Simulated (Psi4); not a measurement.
**CH6Si (SiMeH3): a chain of runs**

Aim: a structure relaxation (singlet CH6Si, PBE/6-31G*), then a single-point energy (doublet CH6Si+, UPBE/6-31G*), then a geometry optimisation (doublet CH6Si+, UPBE/6-31G*), then the energy (singlet CH6Si, PBE/6-31G*) of CH6Si. 

The calculation is run with Psi4 1.11.

**What is known from experiment.**

Methylsilane is a symmetric rotor whose threefold axis runs along the C–Si bond. A compilation of rotational spectroscopy gives the rotational constant B, perpendicular to that axis, as 10968.96 MHz [5]. The compiled C–Si bond length is 1.867 Å [4], and the compiled electric dipole moment of the gas-phase molecule is 0.735 D [1].

The gas-phase heat of formation from the elements is listed as −8.0 kcal/mol, a compiled experimental value [3]. For breaking one Si–H bond to give CH₃SiH₂ and H, a reference work lists an enthalpy of 374.9 kJ/mol at 298 K [6]; this is an older value, and later work puts it higher. Zero-point energy, only partly offset by thermal terms, places this enthalpy roughly 20 kJ/mol below the static bond energy.

Fragmentation on ionization was studied in the gas phase by electron impact with the retarding potential difference method. The compiled appearance energies are 11.45 ± 0.05 eV for CH₄Si⁺, formed with loss of H₂, 11.80 ± 0.05 eV for CH₅Si⁺, formed with loss of H, and 14.05 ± 0.05 eV for CH₃Si⁺, formed with loss of H₂ and H [2]. Among these three channels, loss of H₂ thus opens first, 0.35 eV below loss of a hydrogen atom. These energies are onsets of ion formation, not adiabatic reaction energies.

Sources

[1] a printed reference work, on gas-phase electric dipole moments of small molecules
[2] a printed reference work, on ionization and appearance potentials of silicon compounds
[3] a printed reference work, on calculated and experimental heats of formation of molecules
[4] a printed reference work, on pi bonding and geometry of small molecules
[5] a printed reference work, on rotational energy levels of symmetric rotor molecules
[6] a printed reference work, on bond dissociation energies of polyatomic molecules

This is context; the session makes no direct comparison.

## (1) Starting point

CH6Si: 8 atoms, total charge 0, spin state singlet. SMILES: `[H][Si]([H])([H])C`. The shape is that of a GFN2-xTB optimisation. The run starts from this shape.

Bond lengths: Si1–C2 1.895 Å, C2–H3 1.086 Å, C2–H4 1.087 Å, C2–H5 1.087 Å, Si1–H6 1.465 Å, Si1–H7 1.465 Å, Si1–H8 1.465 Å. Some angles: Si1–C2–H3 111.3°, Si1–C2–H4 111.3°, Si1–C2–H5 111.3°, C2–Si1–H6 109.6°, C2–Si1–H7 109.6°, C2–Si1–H8 109.6°, H3–C2–H4 107.5°, H3–C2–H5 107.6°, H4–C2–H5 107.6°, H6–Si1–H7 109.4°.

## (2) A geometry optimisation at PBE/6-31G(d) (density fitting, Cartesian functions) (run 1)

Input file ch6si.inp:

```
memory 1.6 GB

molecule molecule1 {
  0 1
  Si    -0.001940     0.003040    -0.911630
  C      0.002260    -0.003450     0.983790
  H     -1.007880     0.045000     1.380680
  H      0.551160     0.846440     1.380230
  H      0.466040    -0.905320     1.373720
  H      1.377200    -0.025270    -1.405730
  H     -0.667430     1.214970    -1.396360
  H     -0.719410    -1.175410    -1.404700
}

set basis 6-31G*
set reference rks

e_tot = opt('pbe')
```

On the command line:

```console
$ psi4 -n 1 ch6si.inp ch6si.out
```

ch6si.out:

```text
[...]
  Running in c1 symmetry.
[...]
  Nuclear repulsion =   62.765006577323000
[...]
  Multiplicity = 1
[...]
  Nalpha       = 13
  Nbeta        = 13
[...]
    Number of basis functions: 46
[...]
   @DF-RKS iter   1:  -330.68726232379299   -1.91934e-01   1.53551e-02 DIIS/ADIIS
[...]
   @DF-RKS iter   5:  -330.96007643865420   -8.52651e-13   2.59850e-09 DIIS
[...]
    Orbital Energies [Eh]
    ---------------------
    Doubly Occupied:
       1A    -65.410095     2A     -9.891861     3A     -5.046678
       4A     -3.457467     5A     -3.457467     6A     -3.456988
       7A     -0.629864     8A     -0.463067     9A     -0.362743
      10A     -0.362741    11A     -0.290414    12A     -0.290410
      13A     -0.284276
[...]
  @DF-RKS Final Energy:  -330.96007643865420
   => Energetics <=
    Nuclear Repulsion Energy =             62.1659387832384454
    One-Electron Energy =                -579.3462614631121141
    Two-Electron Energy =                 214.5126323754546149
    DFT Exchange-Correlation Energy =     -28.2923861342350591
    Empirical Dispersion Energy =           0.0000000000000000
    VV10 Nonlocal Energy =                  0.0000000000000000
    Total Energy =                       -330.9600764386541982
[...]
 Multipole Moments:
 ------------------------------------------------------------------------------------
     Multipole            Electronic (a.u.)      Nuclear  (a.u.)        Total (a.u.)
 ------------------------------------------------------------------------------------
 L = 1.  Multiply by 2.5417464519 to convert [e a0] to [Debye]
 Dipole X            :         -0.0026400            0.0034309            0.0007909
 Dipole Y            :          0.0038889           -0.0051106           -0.0012217
 Dipole Z            :         -1.1261950            1.4809056            0.3547107
 Magnitude           :                                                    0.3547137
[...]
  -Total Gradient:
     Atom            X                  Y                   Z
    ------   -----------------  -----------------  -----------------
       1       -0.000001729702     0.000000937421     0.000013274351
       2        0.000000040729     0.000002012338    -0.000000941637
       3        0.000002411718     0.000001598133    -0.000002497684
       4        0.000001151164    -0.000004275918    -0.000002382858
       5       -0.000002771117    -0.000000385135    -0.000002010477
       6       -0.000001802968     0.000001973360    -0.000007293946
       7       -0.000000311358    -0.000006908399    -0.000006323420
       8       -0.000001329736    -0.000000973688    -0.000002258517
[...]
```

On the terminal:

```text
Optimizer: Optimization complete!
```

Run time: 29 s. Hardware: 1 thread of Intel Xeon Platinum 8259CL at 2.50GHz (Skylake/Cascade Lake), shared host; peak memory 0.48 GiB.

The path in brief:

| step | energy from the first frame kept (eV) | largest force (eV/Å) |
| --- | --- | --- |
| 0 | 0.0000 | 0.9443 |
| 1 | -0.0556 | 0.1387 |
| 2 | -0.0564 | 0.0407 |
| 3 | -0.0565 | 0.0005 |
| 4 | -0.0565 | 0.0007 |

After the run. Bond lengths: Si1–C2 1.893 Å, C2–H3 1.103 Å, C2–H4 1.103 Å, C2–H5 1.103 Å, Si1–H6 1.502 Å, Si1–H7 1.502 Å, Si1–H8 1.502 Å. Some angles: Si1–C2–H3 110.9°, Si1–C2–H4 110.9°, Si1–C2–H5 110.9°, C2–Si1–H6 111.0°, C2–Si1–H7 111.0°, C2–Si1–H8 111.0°, H3–C2–H4 108.0°, H3–C2–H5 108.0°, H4–C2–H5 108.0°, H6–Si1–H7 107.9°.

## (3) The doublet cation: a single-point energy at UPBE/6-31G(d) (density fitting, Cartesian functions) (run 2)

Input file calc.inp:

```
memory 1600 MB

molecule molecule1 {
  1 2
  Si    -0.001995     0.003055    -0.907648
  C      0.002351    -0.003472     0.985375
  H     -1.026442     0.028107     1.381040
  H      0.546637     0.870438     1.380334
  H      0.489567    -0.913039     1.374312
  H      1.398745    -0.038244    -1.449115
  H     -0.666794     1.240646    -1.439977
  H     -0.741604    -1.187664    -1.448158
}

set {
  reference uks
}

e_tot, wfn = energy("pbe/6-31G*", return_wfn=True)
```

On the command line:

```console
$ psi4 calc.inp calc.out -n 1
```

calc.out:

```text
[...]
  Running in c1 symmetry.
[...]
  Nuclear repulsion =   62.165946006803892
[...]
  Multiplicity = 2
[...]
  Nalpha       = 13
  Nbeta        = 12
[...]
    Number of basis functions: 46
[...]
   @DF-UKS iter   1:  -330.29482983024775    1.67556e-01   1.46078e-02 DIIS/ADIIS
[...]
   @DF-UKS iter  42:  -330.54881992730600   -4.83485e-08   6.46313e-07 DIIS
[...]
   @S^2 Observed:                7.528284119E-01
[...]
    Orbital Energies [Eh]
    ---------------------
    Alpha Occupied:
       1A    -65.698017     2A    -10.158451     3A     -5.333840
       4A     -3.749010     5A     -3.742764     6A     -3.742467
       7A     -0.893666     8A     -0.736336     9A     -0.615086
      10A     -0.613595    11A     -0.566816    12A     -0.559253
      13A     -0.552653
    Alpha Virtual:
      14A     -0.215190    15A     -0.191175    16A     -0.190548
      17A     -0.144892    18A     -0.104188    19A     -0.098839
      20A     -0.097103    21A     -0.000979    22A      0.003924
      23A      0.015585    24A      0.075908    25A      0.202378
[...]
  @DF-UKS Final Energy:  -330.54881992730600
   => Energetics <=
    Nuclear Repulsion Energy =             62.1659460068038925
    One-Electron Energy =                -572.2970933120118389
    Two-Electron Energy =                 207.5504147115680951
    DFT Exchange-Correlation Energy =     -27.9680873336661655
    Empirical Dispersion Energy =           0.0000000000000000
    VV10 Nonlocal Energy =                  0.0000000000000000
    Total Energy =                       -330.5488199273059990
[...]
 Multipole Moments:
 ------------------------------------------------------------------------------------
     Multipole            Electronic (a.u.)      Nuclear  (a.u.)        Total (a.u.)
 ------------------------------------------------------------------------------------
 L = 1.  Multiply by 2.5417464519 to convert [e a0] to [Debye]
 Dipole X            :          0.0111309            0.0034317            0.0145626
 Dipole Y            :         -0.0220702           -0.0051093           -0.0271795
 Dipole Z            :         -1.3785554            1.4809041            0.1023486
 Magnitude           :                                                    0.1068926
[...]
```

Run time: 28 s. Hardware: 1 thread of Intel Xeon Platinum 8259CL at 2.50GHz (Skylake/Cascade Lake), shared host; peak memory 0.43 GiB.

## (4) The doublet cation: a structure relaxation at UPBE/6-31G(d) (density fitting, Cartesian functions) (run 3)

Input file input.dat:

```
memory 1600 MB

molecule geom {
  1 2
  Si
  C 1 1.893039
  H 2 1.102707 1 110.88962
  H 2 1.102705 3 108.01667 1 121.69962
  H 2 1.102707 4 108.01625 3 -116.60134
  H 1 1.50232 2 110.9886 4 59.93061
  H 1 1.502319 6 107.91042 2 121.81461
  H 1 1.502326 7 107.91352 6 -116.36989
  units angstrom
  symmetry c1
}

set {
  basis 6-31G*
  reference uks
}

e_tot = optimize('pbe')
```

On the command line:

```console
$ psi4 -i input.dat -o output.dat -n 1
```

output.dat:

```text
[...]
  Running in c1 symmetry.
[...]
  Nuclear repulsion =   62.165953941926901
[...]
  Multiplicity = 2
[...]
  Nalpha       = 13
  Nbeta        = 12
[...]
    Number of basis functions: 46
[...]
   @DF-UKS iter   1:  -330.29486878463479    1.67518e-01   1.46080e-02 DIIS/ADIIS
[...]
   @DF-UKS iter   7:  -330.57955675047293   -3.41061e-13   2.68715e-09 DIIS
[...]
   @S^2 Observed:                7.522358929E-01
[...]
  @DF-UKS Final Energy:  -330.57955675047293
   => Energetics <=
    Nuclear Repulsion Energy =             58.1455057943962430
    One-Electron Energy =                -564.3099060821346029
    Two-Electron Energy =                 203.5313302806034699
    DFT Exchange-Correlation Energy =     -27.9464867433380135
    Empirical Dispersion Energy =           0.0000000000000000
    VV10 Nonlocal Energy =                  0.0000000000000000
    Total Energy =                       -330.5795567504729320
[...]
 Multipole Moments:
 ------------------------------------------------------------------------------------
     Multipole            Electronic (a.u.)      Nuclear  (a.u.)        Total (a.u.)
 ------------------------------------------------------------------------------------
 L = 1.  Multiply by 2.5417464519 to convert [e a0] to [Debye]
 Dipole X            :         -0.0007620            0.0001344           -0.0006276
 Dipole Y            :         -0.0004206            0.0000588           -0.0003617
 Dipole Z            :         -1.7455413            2.0708637            0.3253223
 Magnitude           :                                                    0.3253231
[...]
  -Total Gradient:
     Atom            X                  Y                   Z
    ------   -----------------  -----------------  -----------------
       1       -0.000107718270    -0.000062879993     0.000016360246
       2        0.000027115195     0.000016123269    -0.000028252062
       3        0.000025047893    -0.000035364215    -0.000027259512
       4       -0.000017411547     0.000039207532    -0.000026965319
       5       -0.000008640928    -0.000005437685     0.000061041304
       6        0.000054414493     0.000024356339    -0.000010111224
       7       -0.000011140511    -0.000006179114     0.000024121333
       8        0.000047404134     0.000033898036    -0.000011249534
[...]
```

The script printed:

```text
Optimizer: Optimization complete!
```

It took 2.3 min on 1 thread of Intel Xeon Platinum 8259CL at 2.50GHz (Skylake/Cascade Lake), shared host; peak memory 0.48 GiB.

Step by step:

| step | energy from the first frame kept (eV) | largest force (eV/Å) |
| --- | --- | --- |
| 0 | 0.0000 | 1.9272 |
| 1 | -0.4474 | 1.2933 |
| 2 | -0.6010 | 1.1323 |
| 3 | -0.6532 | 0.8691 |
| 4 | -0.6969 | 0.4158 |
| 5 | -0.7273 | 0.7899 |
| 6 | -0.5595 | 1.2569 |
| 7 | -0.7644 | 0.7608 |
| 8 | -0.8117 | 0.2101 |
| 9 | -0.8220 | 0.2417 |
| 10 | -0.8308 | 0.1210 |
| 11 | -0.8357 | 0.0472 |
| 12 | -0.8362 | 0.0355 |
| 13 | -0.8364 | 0.0133 |
| 14 | -0.8364 | 0.0065 |

After the run. Bond lengths: C2–H3 1.100 Å, C2–H4 1.100 Å, C2–H5 1.099 Å, Si1–H6 1.489 Å, Si1–H7 1.488 Å, Si1–H8 1.489 Å. Angles: H3–C2–H4 118.0°, H3–C2–H5 118.0°, H4–C2–H5 118.0°, H6–Si1–H7 118.2°, H6–Si1–H8 118.1°, H7–Si1–H8 118.2°. A long bond or contact: Si1–C2 2.245 Å.

## (5) A single-point energy at PBE/6-31G(d) (density fitting, Cartesian functions) (run 4)

Input file calc.in:

```
memory 1.6 GB

molecule m {
  Si    -0.002274     0.003477    -1.029099
  C      0.002879    -0.004262     1.215439
  H     -1.084932     0.030010     1.372617
  H      0.576817     0.920563     1.371963
  H      0.516731    -0.962977     1.375313
  H      1.471663    -0.043512    -1.232377
  H     -0.699295     1.303816    -1.225545
  H     -0.779400    -1.249977    -1.231420
}


result = energy("pbe/6-31G*")
print_variables()
```

On the command line:

```console
$ psi4 -i calc.in -o calc.out -n 1
```

calc.out:

```text
[...]
  Running in c1 symmetry.
[...]
  Nuclear repulsion =   58.145513521143023
[...]
  Multiplicity = 1
[...]
  Nalpha       = 13
  Nbeta        = 13
[...]
    Number of basis functions: 46
[...]
   @DF-RKS iter   1:  -330.65237618215639   -3.44203e-01   1.49837e-02 ADIIS/DIIS
[...]
   @DF-RKS iter   9:  -330.91804150277665   -2.59911e-09   9.10224e-08 DIIS
[...]
    Orbital Energies [Eh]
    ---------------------
    Doubly Occupied:
       1A    -65.421958     2A     -9.888701     3A     -5.057497
       4A     -3.468922     5A     -3.467778     6A     -3.467776
       7A     -0.595839     8A     -0.468410     9A     -0.356213
      10A     -0.356065    11A     -0.311441    12A     -0.311203
      13A     -0.212887
[...]
  @DF-RKS Final Energy:  -330.91804150277665
   => Energetics <=
    Nuclear Repulsion Energy =             58.1455135211430232
    One-Electron Energy =                -571.3071468275489906
    Two-Electron Energy =                 210.4663698295252914
    DFT Exchange-Correlation Energy =     -28.2227780258959839
    Empirical Dispersion Energy =           0.0000000000000000
    VV10 Nonlocal Energy =                  0.0000000000000000
    Total Energy =                       -330.9180415027766458
[...]
 Multipole Moments:
 ------------------------------------------------------------------------------------
     Multipole            Electronic (a.u.)      Nuclear  (a.u.)        Total (a.u.)
 ------------------------------------------------------------------------------------
 L = 1.  Multiply by 2.5417464519 to convert [e a0] to [Debye]
 Dipole X            :         -0.0061697            0.0048063           -0.0013635
 Dipole Y            :          0.0096163           -0.0072744            0.0023419
 Dipole Z            :         -2.2936982            2.0708443           -0.2228539
 Magnitude           :                                                    0.2228703
[...]
```

Wall time 6.9 s (1 thread of Intel Xeon Platinum 8259CL at 2.50GHz (Skylake/Cascade Lake), shared host); peak memory 0.43 GiB.

## (6) What came out

| quantity | value |
| --- | --- |
| run 1, PBE/6-31G*: total energy at the end | -330.96008 Eh |
| run 1, PBE/6-31G*: dipole moment | 0.90 D |
| run 1, PBE/6-31G*: HOMO energy | -7.74 eV |
| run 1, PBE/6-31G*: LUMO energy | 0.49 eV |
| run 1, PBE/6-31G*: HOMO–LUMO gap | 8.22 eV |
| doublet cation, run 2: total energy | -330.54882 Eh |
| doublet cation, run 2: HOMO energy (highest over α and β) | -14.62 eV |
| doublet cation, run 2: LUMO energy (lowest over α and β) | -14.56 eV |
| doublet cation, run 2: ⟨S²⟩ | 0.753 |
| doublet cation, run 3: total energy at the end | -330.57956 Eh |
| doublet cation, run 3: HOMO energy (highest over α and β) | -14.27 eV |
| doublet cation, run 3: LUMO energy (lowest over α and β) | -12.53 eV |
| doublet cation, run 3: ⟨S²⟩ | 0.752 |
| run 4, PBE/6-31G*: total energy | -330.91804 Eh |
| run 4, PBE/6-31G*: dipole moment | 0.57 D |
| run 4, PBE/6-31G*: HOMO energy | -5.79 eV |
| run 4, PBE/6-31G*: LUMO energy | -0.87 eV |
| run 4, PBE/6-31G*: HOMO–LUMO gap | 4.92 eV |
| adiabatic ionisation energy (to the doublet cation, no zero-point term) | 10.354 eV |

What this shows: The adiabatic ionisation energy (to the doublet cation, no zero-point term) is 10.35 eV (999 kJ/mol). The optimisation (run 1, PBE/6-31G*) took 5 steps and changed the energy by -0.057 eV. The optimisation (doublet cation, run 3) took 15 steps and changed the energy by -0.836 eV.
